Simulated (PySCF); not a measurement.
# One shape, several levels: AsF3 (arsenic trifluoride)

We compute a comparison of 6 runs (B2PLYP/cc-pVDZ, B3LYP/cc-pVDZ, CAM-B3LYP/cc-pVDZ, M06-2X/cc-pVDZ, M06-L/cc-pVDZ, SCS-MP2/cc-pVDZ) of AsF3 (arsenic trifluoride). Input form: a Python script.

The calculation is run with PySCF 2.14.0.

2 further runs of the same task are left out: 1 that didn't finish, 1 set aside as unsound or not needed.

**Experimental background.**

Arsenic trifluoride is a pyramidal molecule of C₃ᵥ symmetry. The values below are for the gas and are taken from reference works.

The As–F bond length is given as 1.706 Å [8], as 1.710 Å from electron diffraction and microwave work [7], and, in an older value, as 1.712 ± 0.005 Å [9]. The F–As–F angle is given as 95.8° [5], 95.9°, again from electron diffraction and microwave work [7], and 96.2° [6]. These values span 0.006 Å and 0.4°. A rotational constant of 0.1961011 cm⁻¹ is listed [10]; its size matches B, for rotation about an axis perpendicular to the threefold axis. Arsenic and fluorine each have a single stable isotope, so it refers to one isotopologue.

The vibrational frequencies are 738.5 cm⁻¹ for the symmetric stretch ν₁ (A₁), 336.8 cm⁻¹ for the symmetric bend ν₂ (A₁), 698.8 cm⁻¹ for the degenerate stretch ν₃ (E) and 262.0 cm⁻¹ for the degenerate bend ν₄ (E) [4]. Anharmonicity places observed stretching fundamentals below the harmonic frequencies, here by roughly 1%, which is far more than the last quoted digit.

The electric dipole moment is 2.59 ± 0.05 D [3]. In the ultraviolet photoelectron spectrum the first band, assigned to ionisation from an a₁ orbital, has a vertical energy of 13.00 eV [11].

The enthalpy of formation of the gas from the elements is −187.80 kcal/mol at 298 K and −186.82 kcal/mol at 0 K [2]. An older compilation gives −218.3 kcal/mol at 25 °C [1]; this is about 30 kcal/mol more negative than the usual value, near −188 kcal/mol, and is doubtful. Zero-point energy is greater in the molecule than in the elements from which it forms, so a static reaction energy should be more negative than the 0 K enthalpy, by roughly 2 kcal/mol.

Sources

[1] a printed reference work, on standard heats of formation of inorganic compounds
[2] a printed reference work, on standard thermochemical data for arsenic and barium compounds
[3] a printed reference work, on gas-phase electric dipole moments of inorganic molecules
[4] a printed reference work, on vibrational frequencies of pyramidal inorganic molecules and ions
[5] a printed reference work, on bond angles and electron pair repulsion in molecules
[6] a printed reference work, on shapes of AB3 molecules and bond angles
[7] a printed reference work, on gas-phase structures of small inorganic molecules
[8] a printed reference work, on bond lengths and angles of gas-phase molecules
[9] a printed reference work, on bonding and structure of organoarsenic and organoantimony compounds
[10] a printed reference work, on rotational constants and geometries of four-atomic molecules
[11] a printed reference work, on ultraviolet photoelectron ionization energies of small molecules

The runs below aren't set against these values.

## (1) Starting point

AsF3 has 4 atoms, charge 0, and is taken as a singlet. SMILES: `F[As](F)F`. One bond was lengthened or shortened from a relaxed shape.

Bond lengths: F1–As2 1.978 Å, As2–F3 1.720 Å, As2–F4 1.720 Å. Angles: F1–As2–F3 92.9°, F1–As2–F4 92.8°, F3–As2–F4 92.8°.

## (2) The energy at B2PLYP/cc-pVDZ (run 1)

The input, calc.py:

```python
from pyscf import gto, dft, mp

mol = gto.M(
    atom=[
    ('F', (-0.411878, 0.534108, 1.557296)),
    ('As', (-0.493240, -0.488210, -0.134190)),
    ('F', (1.191490, -0.833320, -0.106760)),
    ('F', (-0.275770, 0.920760, -1.095730)),
],
    charge=0,
    spin=0,
    basis='cc-pvdz',
    max_memory=1860,
    verbose=3,
)

mf = dft.RKS(mol)
mf.xc = '0.53*HF + 0.47*B88, 0.73*LYP'
mf.grids.level = 5
mf.conv_tol = 1e-10
mf.kernel()
if not mf.converged:
    mf = mf.newton().run(mf.mo_coeff, mf.mo_occ)

pt = mp.MP2(mf, frozen=12).run()
etot = mf.e_tot + 0.27 * pt.e_corr
print('PT2 part  %.8f' % (0.27 * pt.e_corr))
print('E(%s) = %.9f' % ('B2PLYP', etot))
```

Started as:

```
$ OMP_NUM_THREADS=1 python calc.py
```

Output:

```text
converged SCF energy = -2534.57645372029
E(RMP2) = -2535.42210382315  E_corr = -0.845650102858771
E(SCS-RMP2) = -2535.38835464187  E_corr = -0.811900921580324
PT2 part  -0.22832553
E(B2PLYP) = -2534.804779248
```

Wall time 45 s (1 thread of Intel Xeon at 2.50GHz (Skylake/Cascade Lake), shared host); peak memory 0.36 GiB.

## (3) A single-point energy at B3LYP/cc-pVDZ (run 2)

The input, job.py:

```python
from pyscf import gto, dft

mol = gto.M(
    atom='''
F       -0.411878       0.534108       1.557296
As      -0.493240      -0.488210      -0.134190
F        1.191490      -0.833320      -0.106760
F       -0.275770       0.920760      -1.095730
''',
    max_memory=1860,
    verbose=3,
    charge=0,
    basis='cc-pvdz',
)

ks = dft.RKS(mol, xc='b3lyp')
ks.conv_tol = 1e-10
ks.grids.level = 5
ks.kernel()
if not ks.converged:
    ks = ks.newton().run(ks.mo_coeff, ks.mo_occ)

energy = ks.e_tot
print('E(%s) = %.9f' % ('B3LYP', energy))
```

Started as:

```
$ OMP_NUM_THREADS=1 python job.py
```

Output:

```text
converged SCF energy = -2535.46726739713
E(B3LYP) = -2535.467267397
```

Run time: 59 s. Hardware: 1 thread of Intel Xeon at 2.50GHz (Skylake/Cascade Lake), shared host; peak memory 0.36 GiB.

Runs 3 to 5 aren't shown in full; the table further down has their settings and results.

## (4) The energy at SCS-MP2/cc-pVDZ (run 6)

The input, input.py:

```python
from pyscf import gto, mp

mol = gto.Mole()
mol.atom = '''
F     -0.778337     1.009318     2.942863
As    -0.932089    -0.922583    -0.253582
F      2.251590    -1.574747    -0.201747
F     -0.521130     1.739984    -2.070630
'''
mol.verbose = 3
mol.basis = 'cc-pvdz'
mol.max_memory = 1860
mol.unit = 'bohr'
mol.charge = 0
mol.build()

mf = mol.RHF()
mf.conv_tol = 1e-10
mf.kernel()
if not mf.converged:
    mf = mf.newton().run(mf.mo_coeff, mf.mo_occ)

pt = mp.MP2(mf, frozen=12).run()
e_final = mf.e_tot + 1.2 * pt.e_corr_os + pt.e_corr_ss / 3
print(f'total energy: {e_final:.8f} hartree')
```

Started as:

```
$ OMP_NUM_THREADS=1 python input.py
```

Output:

```text
converged SCF energy = -2532.52494581907
E(RMP2) = -2533.21767112631  E_corr = -0.692725307243127
E(SCS-RMP2) = -2533.19129081187  E_corr = -0.666344992803104
total energy: -2533.19129081 hartree
```

Wall time 7.2 s (1 thread of Intel Xeon at 2.50GHz (Skylake/Cascade Lake), shared host); peak memory 0.15 GiB.

## (5) The series

```tsv
run	level	frozen core orbitals	integration grid	energy (Eh)	dipole moment (D) of the reference	HOMO energy (eV)	LUMO energy (eV)	wall time
1	B2PLYP/cc-pVDZ	12	5	-2534.804779	3.99	-11.34	-0.75	45 s
2	B3LYP/cc-pVDZ	–	5	-2535.467267	3.58	-9.54	-2.17	59 s
3	CAM-B3LYP/cc-pVDZ	–	5	-2535.480623	3.68	-11.20	-0.81	96 s
4	M06-2X/cc-pVDZ	–	5	-2535.344074	3.76	-11.37	-0.91	72 s
5	M06-L/cc-pVDZ	–	5	-2535.340514	3.66	-8.45	-2.57	44 s
6	SCS-MP2/cc-pVDZ	12	–	-2533.191291	4.42	-13.71	1.41	7.2 s
```

## (6) Outcome

```
                                           quantity           value
                                run 6: total energy  -2533.19129 Eh
        run 6: dipole moment (Hartree–Fock density)          4.42 D
         run 6: HOMO energy (Hartree–Fock orbitals)       -13.71 eV
         run 6: LUMO energy (Hartree–Fock orbitals)         1.41 eV
       run 6: HOMO–LUMO gap (Hartree–Fock orbitals)        15.12 eV
run 6: correlation energy (12 core orbitals frozen)      -666.3 mEh
```

What this shows: Over runs 1, 2, 3, 4, 5 the dipole moment (its size) runs from 3.58 D (B3LYP/cc-pVDZ) to 3.99 D (B2PLYP/cc-pVDZ). A double hybrid's value is that of its SCF part. Over runs 1, 2, 3, 4, 5 the HOMO–LUMO gap runs from 5.88 eV (M06-L/cc-pVDZ) to 10.59 eV (B2PLYP/cc-pVDZ). Totals of different functionals can't be ranked against each other. All runs together took 5.4 min, the longest 96 s.
